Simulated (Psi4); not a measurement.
# PBE0/def2-SVP (Cholesky decomposition, cholesky tolerance 1e-05, sweep point 7) run of CuF (fluorocopper)

Aim: the vertical ionisation energy of CuF (fluorocopper) at PBE0/def2-SVP (Cholesky decomposition, cholesky tolerance 1e-05, sweep point 7), from 2 runs. 

The calculation is run with Psi4 1.11.

2 further runs of the same task are left out: 2 set aside as unsound or not needed. Runs told in other sessions of the task aren't counted.

**What is known from experiment.**

The values describe the isolated diatomic molecule, in its X ¹Σ⁺ ground state, and all come from reference works.

The equilibrium bond length is given as 1.745 Å [2] and 1.743 Å [3], both from spectroscopy. A third compilation has 1.749 Å [4], an old value that later measurements have replaced with one near 1.745 Å. The first two are equilibrium distances, so they can be set directly beside the minimum of a computed potential curve, to within a few thousandths of an ångström.

The harmonic stretching frequency is 621.55 cm⁻¹ in one compilation [2] and 622.65 cm⁻¹ for ⁶³Cu¹⁹F in another [3]. Both compare with a computed harmonic frequency, without an anharmonic correction; agreement closer than one or two cm⁻¹ carries no weight.

The bond energy is the least settled quantity. One source gives an experimental value of 103 kcal/mol [5], another 88 ± 10 kcal/mol [4]. The lower figure is old, and later measurements are higher, so 103 kcal/mol is the better reference, though only for a coarse check.

The first ionization energy is 10.15 ± 0.02 eV, from work of 1980 [1]. It is best compared with the difference in total energy between the cation and the neutral molecule, not with an orbital energy.

Sources

[1] a printed reference work, on gas-phase ionization energies and ion formation enthalpies
[2] a printed reference work, on spectroscopic constants of ground-state diatomic molecules
[3] a printed reference work, on spectroscopic constants of diatomic molecules
[4] a printed reference work, on bonding in diatomic transition metal molecules
[5] a printed reference work, on polar covalence and bond energies of gaseous halides

The runs below aren't set against these values.

## (1) The molecule

The species is CuF (2 atoms), meant as a singlet with charge 0. SMILES: `[F][Cu]`. The shape is that of a PBE0-D4/def2-TZVP optimisation.

Bond lengths: F1–Cu2 1.765 Å.

## (2) A single-point energy at PBE0/def2-SVP (Cholesky decomposition, cholesky tolerance 1e-05, sweep point 7)

job.inp reads:

```
memory 1.6 GB

molecule geom {
  0 1
  F      0.751010    -0.268940     0.377080
  Cu    -0.751010     0.268940    -0.377080
  symmetry c1
}

set {
  basis                def2-SVP
  puream               true
  scf_type             cd
  dft_radial_points    99
  dft_spherical_points 590
  cholesky_tolerance   1e-05
}

e_tot, wfn = energy('pbe0', return_wfn=True)
print_variables()
```

Launch:

```console
$ psi4 -n 1 job.inp job.out
```

job.out:

```text
[...]
  Running in c1 symmetry.
[...]
  Nuclear repulsion =   78.265944935116750
[...]
  Multiplicity = 1
[...]
  Nalpha       = 19
  Nbeta        = 19
[...]
    Number of basis functions: 45
[...]
   @RKS iter   1: -1737.75577660469162   -1.05639e+00   4.49976e-02 DIIS/ADIIS
[...]
   @RKS iter  13: -1739.68451754606531   -2.02285e-08   1.38102e-07 DIIS
[...]
    Orbital Energies [Eh]
    ---------------------
    Doubly Occupied:
       1A   -323.333873     2A    -38.936178     3A    -34.116376
       4A    -34.116130     5A    -34.116130     6A    -24.632846
       7A     -4.339944     8A     -2.824412     9A     -2.817267
      10A     -2.817266    11A     -1.023081    12A     -0.361181
      13A     -0.329127    14A     -0.329126    15A     -0.283643
      16A     -0.283642    17A     -0.256975    18A     -0.256975
      19A     -0.245103
[...]
  @RKS Final Energy: -1739.68451754606531
   => Energetics <=
    Nuclear Repulsion Energy =             78.2659449351167495
    One-Electron Energy =               -2584.0247116101181746
    Two-Electron Energy =                 824.5397150576858394
    DFT Exchange-Correlation Energy =     -58.4654659287496159
    Empirical Dispersion Energy =           0.0000000000000000
    VV10 Nonlocal Energy =                  0.0000000000000000
    Total Energy =                      -1739.6845175460650808
[...]
 Multipole Moments:
 ------------------------------------------------------------------------------------
     Multipole            Electronic (a.u.)      Nuclear  (a.u.)        Total (a.u.)
 ------------------------------------------------------------------------------------
 L = 1.  Multiply by 2.5417464519 to convert [e a0] to [Debye]
 Dipole X            :         -0.0000000           -0.0000000           -0.0000000
 Dipole Y            :         -0.0000000            0.0000000           -0.0000000
 Dipole Z            :         -2.6840531            0.6273555           -2.0566976
 Magnitude           :                                                    2.0566976
[...]
```

It took 3 s on 1 thread of Intel Xeon 6975P-C (Granite Rapids), shared host; peak memory 0.34 GiB.

## (3) The doublet cation

input.dat reads:

```
memory 1.6 GB

molecule mol {
  1 2
  F      0.751010    -0.268940     0.377080
  Cu    -0.751010     0.268940    -0.377080
  units angstrom
  symmetry c1
}

set basis def2-SVP
set reference uks
set puream true
set scf_type cd
set dft_radial_points 99
set dft_spherical_points 590
set cholesky_tolerance 1e-05
set maxiter 100

result, w = energy('pbe0', return_wfn=True)
```

Launch:

```console
$ psi4 -n 1 input.dat output.dat
```

output.dat:

```text
[...]
  Running in c1 symmetry.
[...]
  Nuclear repulsion =   78.265944935116750
[...]
  Multiplicity = 2
[...]
  Nalpha       = 19
  Nbeta        = 18
[...]
    Number of basis functions: 45
[...]
   @UKS iter   1: -1737.22794538375115   -5.28558e-01   4.67082e-02 ADIIS/DIIS
[...]
   @UKS iter  13: -1739.31544539953848   -2.63208e-09   8.44922e-07 DIIS
[...]
   @S^2 Observed:                7.552398022E-01
[...]
    Orbital Energies [Eh]
    ---------------------
    Alpha Occupied:
       1A   -323.753963     2A    -39.361970     3A    -34.548812
       4A    -34.546100     5A    -34.528031     6A    -25.060973
       7A     -4.770437     8A     -3.263191     9A     -3.262403
      10A     -3.223859    11A     -1.443392    12A     -0.772495
      13A     -0.769224    14A     -0.726920    15A     -0.705985
      16A     -0.695988    17A     -0.695538    18A     -0.658076
      19A     -0.649097
    Alpha Virtual:
      20A     -0.366706    21A     -0.177936    22A     -0.169702
      23A     -0.097970    24A     -0.048427    25A      0.668172
[...]
  @UKS Final Energy: -1739.31544539953848
   => Energetics <=
    Nuclear Repulsion Energy =             78.2659449351167495
    One-Electron Energy =               -2568.6272942466375753
    Two-Electron Energy =                 809.1984574398265977
    DFT Exchange-Correlation Energy =     -58.1525535278442547
    Empirical Dispersion Energy =           0.0000000000000000
    VV10 Nonlocal Energy =                  0.0000000000000000
    Total Energy =                      -1739.3154453995384756
  UHF NO Occupations:
  HONO-2 :   17  A 1.9996820
  HONO-1 :   18  A 1.9979428
[...]
 Multipole Moments:
 ------------------------------------------------------------------------------------
     Multipole            Electronic (a.u.)      Nuclear  (a.u.)        Total (a.u.)
 ------------------------------------------------------------------------------------
 L = 1.  Multiply by 2.5417464519 to convert [e a0] to [Debye]
 Dipole X            :         -0.0000000           -0.0000000           -0.0000000
 Dipole Y            :         -0.0000000            0.0000000           -0.0000000
 Dipole Z            :         -2.2309378            0.6273555           -1.6035823
 Magnitude           :                                                    1.6035823
[...]
```

Run time: 3.6 s. Hardware: 1 thread of Intel Xeon 6975P-C (Granite Rapids), shared host; peak memory 0.34 GiB.

## (4) Outcome

Level: PBE0/def2-SVP (Cholesky decomposition, cholesky tolerance 1e-05, sweep point 7).

| quantity | value |
| --- | --- |
| singlet CuF: total energy | -1739.68452 Eh |
| singlet CuF: dipole moment | 5.23 D |
| singlet CuF: HOMO energy | -6.67 eV |
| singlet CuF: LUMO energy | -2.46 eV |
| singlet CuF: HOMO–LUMO gap | 4.21 eV |
| doublet cation: total energy | -1739.31545 Eh |
| doublet cation: HOMO energy (highest over α and β) | -17.26 eV |
| doublet cation: LUMO energy (lowest over α and β) | -13.38 eV |
| doublet cation: ⟨S²⟩ | 0.755 |
| vertical ionisation energy (to the doublet cation) | 10.043 eV |

**Reading.** Removing an electron at fixed nuclei costs 10.04 eV (969 kJ/mol). −ε(HOMO) before ionisation, 6.67 eV, is 3.37 eV below this ionisation energy.
